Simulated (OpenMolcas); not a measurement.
**F2 (fluorine): revPBE/def2-SVP**

Aim: the vertical electron affinity of F2 (fluorine) at revPBE/def2-SVP, from 2 runs. 

Program for the calculation: OpenMolcas 26.06.

**What is known from experiment.**

The values below, for gaseous F₂ in its electronic ground state, are compiled in reference works and serve as a guide rather than as fine tests. The bond dissociation energy is given as 37.8 kcal/mol at 298 K [1], 156 kJ/mol [3] and 1.66 eV [2]. The last exceeds the usual zero-kelvin value of 1.60 eV by about the zero-point energy. A static calculation without spin–orbit coupling gives a well deeper than the zero-kelvin dissociation energy by about 0.09 eV: some 0.06 eV is zero-point energy, and 0.03 eV comes from the spin–orbit lowering of the two separated atoms. The dissociation enthalpy at 298 K lies about 0.04 eV above the zero-kelvin value.

The equilibrium bond length is 1.4119 Å from Raman spectroscopy [4], also listed as 1.41 Å [2]. An old value of 1.435 Å [5] is too long. The rotational constant, 0.89 cm⁻¹ [9], agrees with the shorter distance; the longer one would give about 0.86 cm⁻¹.

For the stretching vibration, the harmonic constant is 916.6 cm⁻¹ [2], and this is the number to set beside a harmonic calculation. An older value of 892 cm⁻¹ [8] lies near the observed fundamental, which anharmonicity places some 20 cm⁻¹ below the harmonic constant.

The first ionisation energy is 15.686 eV [2] or, rounded, 15.7 eV [6]; an old value of 15.83 eV [7] is high against the usual 15.7 eV. The electron affinity is 2.96 eV [10], an older value slightly below the usual 3.0–3.1 eV. It is to be compared with a calculation in which the anion is relaxed to its own, much longer bond length. The polarizability volume is 1.3 Å³ [11], a rounded older value.

Sources

[1] a printed reference work, on bond dissociation energies of gaseous molecules
[2] a printed reference work, on atomic polarizabilities and spectroscopic constants of diatomic molecules
[3] a printed reference work, on preparation and properties of halogen fluorides
[4] a printed reference work, on bond lengths and angles of gas-phase inorganic molecules
[5] a printed reference work, on semiempirical orbital calculations compared with observed diatomic molecules
[6] a printed reference work, on Hartree-Fock wave functions of diatomic molecules
[7] a printed reference work, on ionisation energies of atoms and small molecules
[8] a printed reference work, on real-space finite-difference calculations of diatomic molecules
[9] a printed reference work, on rotational energy levels and spectroscopy of linear molecules
[10] a printed reference work, on molecular dipole moments, polarizabilities and electron affinities
[11] a printed reference work, on intermolecular forces, dipole moments and molecular polarizabilities

The runs below aren't set against these values.

### Step 1. Starting point

F2: 2 atoms, total charge 0, spin state singlet. SMILES: `FF`. Geometry: relaxed at PBE0-D4/def2-TZVP.

Bond lengths: F1–F2 1.376 Å.

### Step 2. A single-point energy at revPBE/def2-SVP

The input, job.input:

```
* F2 Kohn-Sham DFT
>>> EXPORT MOLCAS_PRINT=2

&GATEWAY
 BasLib=$CurrDir
 Coord
 2
 angstrom
 F       -0.583900       0.212400      -0.295000
 F        0.583900      -0.212400       0.295000
 Basis=def2-SVP
 Group=NoSym

&SEWARD
 GridInput
 Grid=SG1Grid
 End of Grid

&SCF
 KSDFT=revPBE
 PrOrbitals=0
```

The basis set def2-SVP is read from a file made from the Basis Set Exchange's data (not shown).

The run is started by

```
$ export MOLCAS_MEM=1860
$ pymolcas job.input > job.log
```

The program printed:

```text
--- Start Module: gateway ---
[...]
--- Stop Module: gateway /rc=_RC_ALL_IS_WELL_ ---
--- Start Module: seward ---
[...]
      Basis functions           28
--- Stop Module: seward /rc=_RC_ALL_IS_WELL_ ---
--- Start Module: scf ---
[...]
       Convergence after   8 Iterations
[...]
::    Total KS-DFT energy                            -199.2880626614
[...]
      Total spin, S                                     0.0000000000
[...]
      Total electronic charge=   18.000000
      Total            charge=   -0.000000
[...]
      Dipole Moment (debye):
      Origin of the operator (angstrom)=   -0.0000    0.0000   -0.0000
                   X=  3.7676E-13               Y= -1.2896E-13               Z=  1.8087E-13           Total=  4.3737E-13
      Quadrupole Moment (debye*angstrom):
[...]
--- Stop Module: scf /rc=_RC_ALL_IS_WELL_ ---
[...]
```

Run time: 1.9 s. Hardware: 1 thread of Arm Neoverse V1, shared host; peak memory 0.37 GiB.

### Step 3. The doublet anion

The input, job.inp:

```
&GATEWAY
  BasLib
  $CurrDir
  Coord
  2
  angstrom
  F       -0.583900       0.212400      -0.295000
  F        0.583900      -0.212400       0.295000
  Basis
  def2-SVP
  Group
  NoSym

&SEWARD
  GridInput
  Grid=SG1Grid
  End of Grid

&SCF
  UHF
  Charge
  -1
  Spin
  2
  KSDFT
  revPBE
  PrOrbitals
  0
```

The basis set def2-SVP is read from a file made from the Basis Set Exchange's data (not shown).

The run is started by

```
$ export MOLCAS_MEM=1860
$ pymolcas job.inp > job.log
```

The program printed:

```text
--- Start Module: gateway ---
[...]
--- Stop Module: gateway /rc=_RC_ALL_IS_WELL_ ---
--- Start Module: seward ---
[...]
      Basis functions           28
--- Stop Module: seward /rc=_RC_ALL_IS_WELL_ ---
--- Start Module: scf ---
[...]
       Convergence after  11 Iterations
[...]
::    Total KS-DFT energy                            -199.2094370191
[...]
      Total spin, S                                     0.5005587775
[...]
      Total electronic charge=   19.000000
      Total            charge=   -1.000000
[...]
      Dipole Moment (debye):
      Origin of the operator (angstrom)=   -0.0000    0.0000   -0.0000
                   X= -1.2906E-14               Y=  1.1263E-14               Z= -1.8434E-14           Total=  2.5164E-14
      Center of Charge (angstrom)
[...]
--- Stop Module: scf /rc=_RC_ALL_IS_WELL_ ---
[...]
```

Run time: 2.2 s. Hardware: 1 thread of Arm Neoverse V1, shared host; peak memory 0.37 GiB.

### Step 4. Results

At revPBE/def2-SVP:

| quantity | value |
| --- | --- |
| singlet F2: total energy | -199.28806 Eh |
| singlet F2: dipole moment | 0.00 D |
| singlet F2: HOMO energy | -8.62 eV |
| singlet F2: LUMO energy | -4.39 eV |
| singlet F2: HOMO–LUMO gap | 4.23 eV |
| doublet anion: total energy | -199.20944 Eh |
| doublet anion: HOMO energy (highest over α and β) | 8.68 eV |
| doublet anion: LUMO energy (lowest over α and β) | 10.97 eV |
| doublet anion: ⟨S²⟩ | 0.751 |
| vertical electron affinity (to the doublet anion) | -2.140 eV |

The anion lies 2.14 eV (206 kJ/mol) above the neutral: the electron isn't bound at this level, and such a value depends on the basis. Without diffuse functions anions come out too high. The HOMO (doublet anion) lies at positive energy, 8.68 eV, as semi-local functionals often give for anions; only total energies tell whether the electron is bound.
